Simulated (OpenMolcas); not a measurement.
# HF/3-21G run of SiF2 (SMILES F[Si]F)

Aim: an optimisation with harmonic vibrations of SiF2. 

The calculation is run with OpenMolcas 26.06.

3 further runs of the same task are left out: 3 set aside as unsound or not needed.

**What is known from experiment.**

The species is the free difluorosilylene molecule, with a singlet ground state, X ¹A₁. All values are taken from reference works.

Geometry offers the most direct comparison. Microwave spectroscopy gives an equilibrium Si–F distance of 1.590 Å and an equilibrium F–Si–F angle of 100.8° [5], which correspond to the minimum of a calculated potential surface. The effective r₀ angle is 101.0° [4]. The rotational constants A₀ = 1.021, B₀ = 0.294 and C₀ = 0.228 cm⁻¹ [4] belong to the ground vibrational level, so constants computed from a static geometry differ from them by vibrational averaging.

For the gas, the symmetric stretch is given as 853 cm⁻¹ and the bend as 344 cm⁻¹ [3]. A second compilation puts the bend at 345 cm⁻¹, listed with matrix data but possibly from gas-phase work, and the symmetric and antisymmetric stretches of the matrix-isolated molecule at 851.5 and 864.6 cm⁻¹ [2]. These are observed fundamentals. Harmonic frequencies should lie above them, by roughly 10 cm⁻¹ for the stretches and less for the bend. The matrix values also contain a shift due to the host, which a calculation on the free molecule leaves out.

The electric dipole moment of the singlet is 1.23 ± 0.02 D [1].

Two excited states have r₀ structures from electronic spectroscopy. The triplet ³B₁ has a bond length of 1.586 Å and an angle of 113.1°, and the singlet ¹B₁ has 1.601 Å and 115.9° [3]. The origin T₀₀ of the triplet lies 26319.478 cm⁻¹ above the ground state [3]. It connects the lowest vibrational levels of the two states, so its counterpart is the adiabatic energy difference corrected for the change in zero-point energy, not the vertical excitation energy. The singlet A ¹B₁ is excited from the ground state at 225 nm in laser-induced fluorescence on fluorine-containing plasmas [6]. That wavelength marks a vibronic transition and is likewise no measure of the vertical energy.

The enthalpy of formation is much less settled. The values for the gas are −638 ± 6 kJ/mol at 298 K [9], −619 ± 17 kJ/mol from tensimetric work [7], −587.85 kJ/mol [8] and −582 kJ/mol from transpiration measurements [7]. The first two agree within their uncertainties. The last two are older values and carry less weight. With 56 kJ/mol between the extremes, the set can expose a gross error in a computed enthalpy but cannot rank good methods.

The first ionisation energy of 11.29 ± 0.1 eV, from retarding-potential-difference electron impact [10], is an old threshold. Later values are lower, near 10.8 eV, and it is a poor target for calculation.

Sources

[1] a printed reference work, on gas-phase electric dipole moments of inorganic molecules
[2] a printed reference work, on vibrational frequencies of triatomic metal halides
[3] a printed reference work, on spectroscopy of triatomic heavy carbene analogs
[4] a printed reference work, on rotational constants and geometry of small molecules
[5] a printed reference work, on gas-phase molecular structures of inorganic molecules
[6] a printed reference work, on laser-induced fluorescence detection of plasma species
[7] a printed reference work, on structures and heats of formation of silylenes
[8] a printed reference work, on thermochemical and exergy tables of inorganic chemicals
[9] a printed reference work, on enthalpies of formation of free radicals
[10] a printed reference work, on ionization and appearance potentials of silicon compounds

The runs below aren't set against these values.

### Step 1. The structure to begin with

SiF2 has 3 atoms, charge 0, and is taken as a singlet. As SMILES, `F[Si]F`. The coordinates come from a PBE0-D4/def2-TZVP relaxation. The run starts from this shape.

Bond lengths: F1–Si2 1.602 Å, Si2–F3 1.602 Å. Angles: F1–Si2–F3 100.6°.

### Step 2. An optimisation with harmonic vibrations at HF/3-21G

The input, mol.inp:

```
&gateway
baslib = $CurrDir
coord
3
angstrom
F        0.166300       1.246800       0.229400
Si      -0.594900      -0.046400      -0.330100
F        0.428600      -1.200400       0.100700
basis = 3-21G
group = NoSym
>>> EXPORT MOLCAS_MAXITER=50
>>> Do While
&seward
&scf
prorbitals = 0
&slapaf
>>> EndDo
>>> COPY $Project.Opt.xyz $CurrDir/final.xyz
>>> COPY $Project.slapaf.h5 $CurrDir/final.slapaf.h5
&mckinley
&mclr
thermochemistry
2
1.0
298.15
End of PT
```

The basis set 3-21G is read from a file made from the Basis Set Exchange's data (not shown).

The run is started by

```console
$ export MOLCAS_MEM=1860
$ pymolcas mol.inp > mol.log
```

What it wrote:

```text
--- Start Module: gateway ---
[...]
--- Stop Module: gateway /rc=_RC_ALL_IS_WELL_ ---
[...]
      Basis functions           31
[...]
       Convergence after   9 Iterations
[...]
::    Total SCF energy                               -485.2991499831
[...]
 *              Molecular gradients               *
 **************************************************
  Irreducible representation: a
 ------------------------------------------------------------------------------------------
                              X                       Y                       Z
 ------------------------------------------------------------------------------------------
  F1               -1.32908537340226E-02   -1.04552665747484E-02   -8.42162051356254E-03
  SI2               2.85798255699952E-02    2.23417203191478E-03    1.58590256992621E-02
  F3               -1.52889718359610E-02    8.22109454285425E-03   -7.43740518570490E-03
 ------------------------------------------------------------------------------------------
[...]
 Geometry is converged in   5 iterations to a Minimum Structure
*****************************************************************************************************************
*****************************************************************************************************************
++ Geometry section
********************************************************************************
  Geometrical information of the final structure
********************************************************************************
  NOTE: on convergence the final predicted structure will be printed here.
  This is not identical to the structure printed in the head of the output.
 *********************************************************
[...]
       Convergence after   3 Iterations
[...]
::    Total SCF energy                               -485.3006276890
[...]
      Total spin, S                                     0.0000000000
[...]
      Total electronic charge=   32.000000
      Total            charge=   -0.000000
[...]
      Dipole Moment (debye):
      Origin of the operator (angstrom)=   -0.0856   -0.0067   -0.0475
                   X= -1.6788E+00               Y= -1.3095E-01               Z= -9.3155E-01           Total=  1.9244E+00
      Quadrupole Moment (debye*angstrom):
[...]
--- Start Module: mclr ---
[...]
     Frequency:        i3.36     i2.50     i2.18      0.01      0.01      0.04
[...]
     Frequency:       376.88    958.76    971.07
[...]
--- Stop Module: mclr /rc=_RC_ALL_IS_WELL_ ---
[...]
--- Start Module: mclr ---
[...]
        Frequency:            0.04 cm-1
      ---------------------------------
[...]
        Frequency:          376.88 cm-1
      ---------------------------------
[...]
        Frequency:          958.76 cm-1
      ---------------------------------
[...]
        Frequency:          971.07 cm-1
      ---------------------------------
[...]
--- Stop Module: mclr /rc=_RC_ALL_IS_WELL_ ---
[...]
```

Wall time 30 s (1 thread of AMD EPYC 7R43 (Zen 3), shared host); peak memory 0.38 GiB.

### Step 3. Results

At HF/3-21G:

```
                                                           quantity             value
                                                       total energy     -485.30063 Eh
                                                      dipole moment            1.92 D
                                                        HOMO energy         -11.15 eV
                                                        LUMO energy           1.03 eV
                                                      HOMO–LUMO gap          12.18 eV
                                         lowest harmonic wavenumber          377 cm⁻¹
                                        highest harmonic wavenumber          971 cm⁻¹
                                                  zero-point energy       13.8 kJ/mol
ideal-gas entropy at 298.15 K and 1 atm (symmetry number 2 as used)  61.2 cal/(mol K)
```

What this shows: At the final geometry: Bond lengths: F1–Si2 1.625 Å, Si2–F3 1.625 Å. Angles: F1–Si2–F3 96.6°. All 3 modes are real, so the shape is a minimum at this level. Mulliken charges run from -0.55 on F1 to +1.10 on Si2; they depend strongly on the basis.
